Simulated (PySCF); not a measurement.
**SiH4 (SMILES [H][Si]([H])([H])[H]) at CCSDTQ/STO-3G**

What is the energy change on altering one bond length of SiH4 at CCSDTQ/STO-3G? The job is set up through a Python script.

The calculation is run with PySCF 2.14.0.

13 further runs of the same task are left out: 1 that didn't finish, 12 set aside as unsound or not needed.

**Experimental background.**

All values here are for the gas-phase molecule and come from reference works, so they suit general comparison rather than fine tests. The Si–H bond length is given as 1.480 ± 0.005 Å [3], with 1.479 Å [1] and 1.481 Å [2] beside it.

The vibrational fundamentals include the symmetric stretch ν₁ (a₁) at 2187.0 cm⁻¹, the antisymmetric stretch ν₃ (t₂) at 2190.6 cm⁻¹ and the bend ν₄ (t₂) at 914.2 cm⁻¹ [7]. Anharmonicity puts the observed stretches roughly 80 cm⁻¹ below harmonic frequencies, far more than the gap between the two.

The standard enthalpy of formation of the gas is 34.3 kJ/mol [4]; another compilation gives 8.2 kcal/mol at 298.15 K [6], which is the same value within rounding. Relative to a static reaction energy from solid silicon and H₂, zero-point motion raises the enthalpy by about 20 kJ/mol, and thermal terms at room temperature lower it by about 10 kJ/mol.

The first ionisation energy is 11.00 ± 0.02 eV [10]. This corresponds to the adiabatic threshold; vertical ionisation lies more than 1 eV higher, because the cation distorts strongly from the tetrahedral shape.

For the Si 2p core level, Rydberg series limits in soft X-ray absorption lie at 107.2 eV (2p₃/₂) and 107.8 eV (2p₁/₂) [9]. The difference of 0.6 eV is the spin-orbit splitting. Photoelectron spectroscopy gives a Si 2p binding energy of 107.1 eV [12], slightly below both limits.

Gas-kinetic measurements give Arrhenius activation energies for hydrogen abstraction. For attack by CF₃ they are 4.9 kcal/mol with SiH₄ and 6.0 kcal/mol with SiD₄; for CH₃ they are 6.9 and 8.2 kcal/mol [8]. Deuteration thus raises the activation energy by 1.1 and 1.3 kcal/mol, in the direction expected from the lower zero-point energy of the Si–D bond. These are fitted rate parameters, not classical barrier heights.

The remaining values are less secure. The bend ν₂ (e) is listed at 974.6 cm⁻¹ [7], a little above the usual value of about 970 cm⁻¹. Stretching frequencies of 2180 cm⁻¹ (symmetric) and 2183 cm⁻¹ (antisymmetric) [1] are old and several cm⁻¹ too low. A formation enthalpy of 30.54 kJ/mol [5] is likewise an older figure, below the now usual 34 kJ/mol. The average dipole polarizability of 5.44 × 10⁻²⁴ cm³ [11] is unusually high, the usual value being about 4.8 × 10⁻²⁴ cm³.

Sources

[1] a printed reference work, on XH stretching frequencies of simple hydrides
[2] a printed reference work, on equilibrium geometries of small hydride molecules
[3] a printed reference work, on bond lengths and angles of inorganic molecules
[4] a printed reference work, on standard thermodynamic data of inorganic substances
[5] a printed reference work, on standard thermochemical data of inorganic and organic substances
[6] a printed reference work, on standard thermochemical properties of inorganic compounds
[7] a printed reference work, on vibrational frequencies of small polyatomic molecules
[8] a printed reference work, on gas-phase hydrogen abstraction by radicals from silanes
[9] a printed reference work, on synchrotron absorption and photoionization spectroscopy of molecules
[10] a printed reference work, on ionisation energies of gas-phase atoms and small molecules
[11] a printed reference work, on average electric dipole polarizabilities of molecules
[12] a printed reference work, on core-level binding energies from photoelectron spectroscopy

This is context; the session makes no direct comparison.

## 1. The structure to begin with

SiH4: 5 atoms, total charge 0, spin state singlet. As SMILES, `[H][Si]([H])([H])[H]`. The coordinates come from a GFN2-xTB relaxation.

Bond lengths: Si1–H2 1.461 Å, Si1–H3 1.461 Å, Si1–H4 1.461 Å, Si1–H5 1.461 Å. Angles: H2–Si1–H3 109.5°, H2–Si1–H4 109.5°, H2–Si1–H5 109.5°, H3–Si1–H4 109.5°, H3–Si1–H5 109.5°, H4–Si1–H5 109.5°.

## 2. The energy at CCSDTQ/STO-3G

Contents of calc.py:

```python
from pyscf import gto, scf, cc

mol = gto.M(
    atom='''
Si     0.000060    -0.000040     0.000090
H      0.011300    -0.019430     1.460880
H      1.373450     0.011260    -0.497760
H     -0.696580     1.196700    -0.465720
H     -0.688230    -1.188490    -0.497490
''',
    max_memory=1860,
    basis='sto-3g',
    verbose=3,
)

hf = scf.RHF(mol)
hf.conv_tol = 1e-10
hf.kernel()
if not hf.converged:
    hf = hf.newton().run(hf.mo_coeff, hf.mo_occ)

mycc = cc.CCSDTQ(hf, frozen=5)
mycc.kernel()
e_tot = mycc.e_tot
print(f'total energy: {e_tot:.8f} hartree')
```

The run is started by

```
$ OMP_NUM_THREADS=1 python calc.py
```

Log:

```text
converged SCF energy = -287.913984027032
_make_eris_incore_RCCSDTQ

WARN: A large `blksize` is being used, which may cause large memory consumption
      for storing contraction intermediates. If memory is sufficient, consider using
      `pyscf.cc.rccsdtq_highm.RCCSDTQ` instead.

RCCSDTQ converged
E(RCCSDTQ) = -287.9823791495557   E_corr = -0.06839512252396805
E_corr(same-spin) = -0.000276587671986399
E_corr(oppo-spin) = -0.0681185348519816
total energy: -287.98237915 hartree
```

Run time: 1.4 s. Hardware: 1 thread of Arm Neoverse V1, shared host; peak memory 0.11 GiB.

## 3. The distorted shape, same level

Contents of input.py:

```python
from pyscf import gto, cc

mol = gto.M(
    atom='''
Si      -1.098660      -0.009080       0.398373
H       -1.087420      -0.028470       1.859163
H        1.373450       0.011260      -0.497760
H       -1.795300       1.187660      -0.067437
H       -1.786950      -1.197530      -0.099207
''',
    basis='sto-3g',
    charge=0,
    max_memory=1860,
    verbose=3,
)

mf = mol.RHF()
mf.conv_tol = 1e-10
mf.kernel()
if not mf.converged:
    mf = mf.newton().run(mf.mo_coeff, mf.mo_occ)

mycc = cc.CCSDTQ(mf, frozen=5)
mycc.kernel()
etot = mycc.e_tot
print(f'total energy: {etot:.8f} hartree')
```

The run is started by

```
$ OMP_NUM_THREADS=1 python input.py
```

Log:

```text
converged SCF energy = -287.66930517117
_make_eris_incore_RCCSDTQ

WARN: A large `blksize` is being used, which may cause large memory consumption
      for storing contraction intermediates. If memory is sufficient, consider using
      `pyscf.cc.rccsdtq_highm.RCCSDTQ` instead.

RCCSDTQ converged
E(RCCSDTQ) = -287.8238104291057   E_corr = -0.1545052579359262
E_corr(same-spin) = -0.000260254698142268
E_corr(oppo-spin) = -0.154245003237784
total energy: -287.82381043 hartree
```

It took 1.7 s on 1 thread of Arm Neoverse V1, shared host; peak memory 0.12 GiB.

## 4. Summary of results

At CCSDTQ/STO-3G, 5 core orbitals frozen:

```
                                                          quantity          value
                                         first shape: total energy  -287.98238 Eh
                 first shape: dipole moment (Hartree–Fock density)         0.00 D
                  first shape: HOMO energy (Hartree–Fock orbitals)      -11.59 eV
                  first shape: LUMO energy (Hartree–Fock orbitals)       14.68 eV
                first shape: HOMO–LUMO gap (Hartree–Fock orbitals)       26.27 eV
          first shape: correlation energy (5 core orbitals frozen)      -68.4 mEh
                                        first shape: T1 diagnostic          0.003
                                     distorted shape: total energy  -287.82381 Eh
             distorted shape: dipole moment (Hartree–Fock density)         1.27 D
              distorted shape: HOMO energy (Hartree–Fock orbitals)       -5.92 eV
              distorted shape: LUMO energy (Hartree–Fock orbitals)        4.15 eV
            distorted shape: HOMO–LUMO gap (Hartree–Fock orbitals)       10.07 eV
      distorted shape: correlation energy (5 core orbitals frozen)     -154.5 mEh
                                    distorted shape: T1 diagnostic          0.026
energy change with the Si1–H3 bond stretched from 1.461 to 2.630 Å       4.315 eV
```

What this shows: With the Si1–H3 bond stretched from 1.461 to 2.630 Å the energy rises by 4.31 eV (100 kcal/mol). The first shape isn't relaxed at this level, so the change isn't measured from a minimum. The minimal basis adds a large error of its own. Mulliken charges (distorted shape) of the mean-field density run from -0.18 on H3 to +0.60 on Si1.
